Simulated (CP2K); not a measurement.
**CuF (SMILES [F][Cu]): revPBE-D3(0)/ccGRB-D (core potential, ngrids 4)**

What is the vertical ionisation energy of CuF at revPBE-D3(0)/ccGRB-D (core potential, ngrids 4)? 

Program for the calculation: CP2K 2026.2.

**Experimental background.**

The values describe the isolated diatomic molecule, in its X ¹Σ⁺ ground state, and all come from reference works.

The equilibrium bond length is given as 1.745 Å [2] and 1.743 Å [3], both from spectroscopy. A third compilation has 1.749 Å [4], an old value that later measurements have replaced with one near 1.745 Å. The first two are equilibrium distances, so they can be set directly beside the minimum of a computed potential curve, to within a few thousandths of an ångström.

The harmonic stretching frequency is 621.55 cm⁻¹ in one compilation [2] and 622.65 cm⁻¹ for ⁶³Cu¹⁹F in another [3]. Both compare with a computed harmonic frequency, without an anharmonic correction; agreement closer than one or two cm⁻¹ carries no weight.

The bond energy is the least settled quantity. One source gives an experimental value of 103 kcal/mol [5], another 88 ± 10 kcal/mol [4]. The lower figure is old, and later measurements are higher, so 103 kcal/mol is the better reference, though only for a coarse check.

The first ionization energy is 10.15 ± 0.02 eV, from work of 1980 [1]. It is best compared with the difference in total energy between the cation and the neutral molecule, not with an orbital energy.

Sources

[1] a printed reference work, on gas-phase ionization energies and ion formation enthalpies
[2] a printed reference work, on spectroscopic constants of ground-state diatomic molecules
[3] a printed reference work, on spectroscopic constants of diatomic molecules
[4] a printed reference work, on bonding in diatomic transition metal molecules
[5] a printed reference work, on polar covalence and bond energies of gaseous halides

The runs below aren't set against these values.

## Step 1: The system as given

CuF has 2 atoms, charge 0, and is taken as a singlet. As SMILES, `[F][Cu]`. The shape is that of a PBE0-D4/def2-TZVP optimisation.

Bond lengths: F1–Cu2 1.765 Å.

## Step 2: Energy and one-electron properties at revPBE-D3(0)/ccGRB-D (core potential, ngrids 4)

Contents of molecule.xyz:

```xyz
2

F      0.751010    -0.268940     0.377080
Cu    -0.751010     0.268940    -0.377080
```

Contents of molecule.inp:

```
&GLOBAL
    PROJECT_NAME molecule
    RUN_TYPE ENERGY_FORCE
    PRINT_LEVEL MEDIUM
&END GLOBAL
&FORCE_EVAL
    METHOD Quickstep
    &DFT
        BASIS_SET_FILE_NAME BASIS_ccGRB_UZH
        POTENTIAL_FILE_NAME POTENTIAL_UZH
        CHARGE 0
        MULTIPLICITY 1
        # Quickstep
        &QS
            METHOD GAPW
            EPS_DEFAULT 1.0E-10
        &END QS
        # real-space grids
        &MGRID
            CUTOFF 280
            REL_CUTOFF 60
            NGRIDS 4
        &END MGRID
        # cluster boundary conditions
        &POISSON
            PERIODIC NONE
            POISSON_SOLVER MT
            &MT
                ALPHA 7
                REL_CUTOFF 1.5
            &END MT
        &END POISSON
        # self-consistent field
        &SCF
            SCF_GUESS ATOMIC
            EPS_SCF 1.0E-06
            MAX_SCF 40
            &OT ON
                MINIMIZER DIIS
                PRECONDITIONER FULL_SINGLE_INVERSE
            &END OT
            &OUTER_SCF
                EPS_SCF 1.0E-06
                MAX_SCF 8
            &END OUTER_SCF
        &END SCF
        &XC
            &XC_FUNCTIONAL
                &PBE
                    PARAMETRIZATION REVPBE
                &END PBE
            &END XC_FUNCTIONAL
            &VDW_POTENTIAL
                POTENTIAL_TYPE PAIR_POTENTIAL
                &PAIR_POTENTIAL
                    TYPE DFTD3
                    PARAMETER_FILE_NAME dftd3.dat
                    REFERENCE_FUNCTIONAL revPBE
                    R_CUTOFF 15
                &END PAIR_POTENTIAL
            &END VDW_POTENTIAL
        &END XC
        &PRINT
            &MOMENTS
                PERIODIC F
                REFERENCE COM
                MAX_MOMENT 1
            &END MOMENTS
            &MO_CUBES
                NLUMO 5
                NHOMO -1
                WRITE_CUBE F
            &END MO_CUBES
            &HIRSHFELD OFF
            &END HIRSHFELD
            &EEQ_CHARGES ON
            &END EEQ_CHARGES
            &OVERLAP_CONDITION ON
            &END OVERLAP_CONDITION
            &KINETIC_ENERGY ON
            &END KINETIC_ENERGY
        &END PRINT
    &END DFT
    # atoms, cell and kinds
    &SUBSYS
        &CELL
            ABC [angstrom] 9.1 8.1 8.4
            PERIODIC NONE
        &END CELL
        &TOPOLOGY
            COORD_FILE_NAME molecule.xyz
            COORD_FILE_FORMAT XYZ
            &CENTER_COORDINATES
            &END CENTER_COORDINATES
        &END TOPOLOGY
        &KIND F
            BASIS_SET ccGRB-D-q7
            POTENTIAL GTH-PBE-q7
        &END KIND
        &KIND Cu
            BASIS_SET ccGRB-D-q11
            POTENTIAL GTH-PBE-q11
        &END KIND
    &END SUBSYS
    &PRINT
        &FORCES ON
        &END FORCES
    &END PRINT
&END FORCE_EVAL
```

Command:

```
$ OMP_NUM_THREADS=1 cp2k.psmp molecule.inp > molecule.out
```

Log:

```text
CP2K| version string:                                       CP2K version 2026.2
[...]
 GLOBAL| Method name                                                        CP2K
[...]
 GLOBAL| Run type                                                   ENERGY_FORCE
[...]
 DFT| Spin restricted Kohn-Sham (RKS) calculation                            RKS
 DFT| Multiplicity                                                             1
[...]
 DFT| Charge                                                                   0
[...]
 FUNCTIONAL| PBE:
[...]
 QS| Method:                                                                GAPW
[...]
 QS| Density cutoff [a.u.]:                                                140.0
[...]
 QS| Relative density cutoff [a.u.]:                                        30.0
[...]
                             - Atoms:                                          2
[...]
                             - Spherical basis functions:                     35
[...]
 Number of electrons:                                                         18
[...]
     1 OT DIIS     0.80E-01    0.5     0.15924624       -71.3436509351 -7.13E+01
[...]
    15 OT DIIS     0.80E-01    0.4     0.00000094       -71.9424471284 -3.11E-11
  *** SCF run converged in    15 steps ***
[...]
  Overlap energy of the core charge distribution:               0.00000011215494
  Self energy of the core charge distribution:               -129.02153233217004
  Core Hamiltonian energy:                                     40.65429388428328
  Hartree energy:                                              39.71155474348118
  Exchange-correlation energy:                                 -7.94554597268725
  Dispersion energy:                                           -0.00002590828195
[...]
                     Mulliken Population Analysis
 #  Atom  Element  Kind  Atomic population                           Net charge
       1     F        1          7.441073                             -0.441073
       2     Cu       2         10.558927                              0.441073
 # Total charge                             18.000000                 -0.000000
[...]
  Dipole moment [Debye]
    X= -0.3452663E+01 Y=  0.1236235E+01 Z= -0.1733500E+01  Total=      4.0563748
[...]
 HOMO - LUMO gap [eV] :    1.038881
 ENERGY| Total FORCE_EVAL ( QS ) energy [hartree]            -71.942447128417044
 FORCES| Atomic forces [hartree/bohr]
 FORCES|   Atom     x               y               z               |f|
 FORCES|      1  4.24449445E-04  6.67959413E-05  1.32886210E-04   4.49753014E-04
 FORCES|      2 -3.15601660E-04  5.57244481E-04 -1.18800635E-04   6.51336633E-04
 FORCES| Sum     1.08847785E-04  6.24040422E-04  1.40855745E-05
 FORCES| Total atomic force                                       6.33618727E-04
[...]
```

Run time: 24 s. Hardware: 1 thread of Arm Neoverse V2, shared host; peak memory 0.46 GiB.

Atomic charges (e):

```csv
atom,Mulliken
F1,-0.441
Cu2,+0.441
```

## Step 3: The doublet cation

molecule.xyz is that of step 2.

Contents of mol.inp:

```
&GLOBAL
   PROJECT_NAME mol
   RUN_TYPE ENERGY_FORCE
   PRINT_LEVEL MEDIUM
&END

&FORCE_EVAL
   METHOD Quickstep
   &DFT
      BASIS_SET_FILE_NAME BASIS_ccGRB_UZH
      POTENTIAL_FILE_NAME POTENTIAL_UZH
      CHARGE 1
      MULTIPLICITY 2
      UKS T
      &QS
         METHOD GAPW
         EPS_DEFAULT 1.0E-10
      &END
      &MGRID
         CUTOFF 280
         REL_CUTOFF 60
         NGRIDS 4
      &END
      &POISSON
         PERIODIC NONE
         POISSON_SOLVER MT
         &MT
            ALPHA 7
            REL_CUTOFF 1.5
         &END
      &END
      &SCF
         SCF_GUESS ATOMIC
         EPS_SCF 1.0E-06
         MAX_SCF 30
         &OT
            MINIMIZER CG
            PRECONDITIONER FULL_SINGLE_INVERSE
         &END
         &OUTER_SCF
            EPS_SCF 1.0E-06
            MAX_SCF 8
         &END
      &END
      &XC
         &XC_FUNCTIONAL
            &PBE
               PARAMETRIZATION REVPBE
            &END
         &END
         &VDW_POTENTIAL
            POTENTIAL_TYPE PAIR_POTENTIAL
            &PAIR_POTENTIAL
               TYPE DFTD3
               PARAMETER_FILE_NAME dftd3.dat
               REFERENCE_FUNCTIONAL revPBE
               R_CUTOFF 15
            &END
         &END
      &END
      &PRINT
         &MOMENTS
            PERIODIC F
            REFERENCE COM
            MAX_MOMENT 1
         &END
         &MO_CUBES
            NLUMO 3
            NHOMO -1
            WRITE_CUBE F
         &END
         &HIRSHFELD OFF
         &END
         &EEQ_CHARGES ON
         &END
         &OVERLAP_CONDITION ON
         &END
         &KINETIC_ENERGY ON
         &END
      &END
   &END
   &SUBSYS
      &CELL
         ABC 9.1 8.1 8.4
         PERIODIC NONE
      &END
      &TOPOLOGY
         COORD_FILE_NAME molecule.xyz
         COORD_FILE_FORMAT XYZ
         &CENTER_COORDINATES
         &END
      &END
      &KIND F
         BASIS_SET ccGRB-D-q7
         POTENTIAL GTH-PBE-q7
      &END
      &KIND Cu
         BASIS_SET ccGRB-D-q11
         POTENTIAL GTH-PBE-q11
      &END
   &END
   &PRINT
      &FORCES ON
      &END
   &END
&END
```

Command:

```
$ OMP_NUM_THREADS=1 cp2k.psmp -i mol.inp -o mol.out
```

Log:

```text
CP2K| version string:                                       CP2K version 2026.2
[...]
 GLOBAL| Method name                                                        CP2K
[...]
 GLOBAL| Run type                                                   ENERGY_FORCE
[...]
 DFT| Spin unrestricted (spin-polarized) Kohn-Sham calculation               UKS
 DFT| Multiplicity                                                             2
[...]
 DFT| Charge                                                                   1
[...]
 FUNCTIONAL| PBE:
[...]
 QS| Method:                                                                GAPW
[...]
 QS| Density cutoff [a.u.]:                                                140.0
[...]
 QS| Relative density cutoff [a.u.]:                                        30.0
[...]
                             - Atoms:                                          2
[...]
                             - Spherical basis functions:                     35
[...]
 Number of electrons:                                                          9
[...]
     1 OT CG       0.80E-01    0.7     0.09262486       -70.7473537585 -7.07E+01
[...]
    17 OT CG       0.24E+00    0.7     0.00000094       -71.5914140052 -8.84E-11
  *** SCF run converged in    17 steps ***
[...]
  Overlap energy of the core charge distribution:               0.00000011215494
  Self energy of the core charge distribution:               -129.02153233217004
  Core Hamiltonian energy:                                     40.15039239194779
  Hartree energy:                                              40.69248010958960
  Exchange-correlation energy:                                 -7.69088559386485
  Dispersion energy:                                           -0.00002590828195
[...]
                     Mulliken Population Analysis
 #  Atom  Element  Kind  Atomic population (alpha,beta) Net charge  Spin moment
       1     F        1         3.730224     3.582249    -0.312473     0.147976
       2     Cu       2         5.269776     4.417751     1.312473     0.852024
 # Total charge and spin        9.000000     8.000000     1.000000     1.000000
[...]
  Dipole moment [Debye]
    X= -0.4413358E+01 Y=  0.1752540E+01 Z= -0.2236060E+01  Total=      5.2487227
[...]
 HOMO - LUMO gap [eV] :    1.137288
 ENERGY| Total FORCE_EVAL ( QS ) energy [hartree]            -71.591414005142383
 FORCES| Atomic forces [hartree/bohr]
 FORCES|   Atom     x               y               z               |f|
 FORCES|      1  1.64891247E-04 -2.97402551E-06  3.69791857E-05   1.69013101E-04
 FORCES|      2  3.88190539E-05  1.03533887E-03  4.02891129E-05   1.03684942E-03
 FORCES| Sum     2.03710301E-04  1.03236485E-03  7.72682986E-05
 FORCES| Total atomic force                                       1.05510448E-03
[...]
```

Run time: 1.9 min. Hardware: 1 thread of Arm Neoverse V2, shared host; peak memory 0.54 GiB.

Atomic charges (e):

```csv
atom,Mulliken
F1,-0.312
Cu2,+1.312
```

## Step 4: Results

At revPBE-D3(0)/ccGRB-D (core potential, ngrids 4):

| quantity | value |
| --- | --- |
| singlet CuF: total energy | -71.94245 Eh |
| singlet CuF: dipole moment | 4.06 D |
| singlet CuF: HOMO energy | -5.38 eV |
| singlet CuF: LUMO energy | -4.34 eV |
| singlet CuF: HOMO–LUMO gap | 1.04 eV |
| singlet CuF: dispersion energy | -0.07 kJ/mol |
| singlet CuF: largest force on an atom | 0.033 eV/Å |
| doublet cation: total energy | -71.59141 Eh |
| doublet cation: HOMO energy (highest over α and β) | -15.05 eV |
| doublet cation: LUMO energy (lowest over α and β) | -13.91 eV |
| doublet cation: dispersion energy | -0.07 kJ/mol |
| doublet cation: ⟨S²⟩ | 0.754 |
| doublet cation: largest force on an atom | 0.053 eV/Å |
| vertical ionisation energy (to the doublet cation) | 9.552 eV |

What this shows: Removing an electron at fixed nuclei costs 9.55 eV (922 kJ/mol). The negative HOMO energy of the first species, 5.38 eV, lies 4.17 eV below that difference.
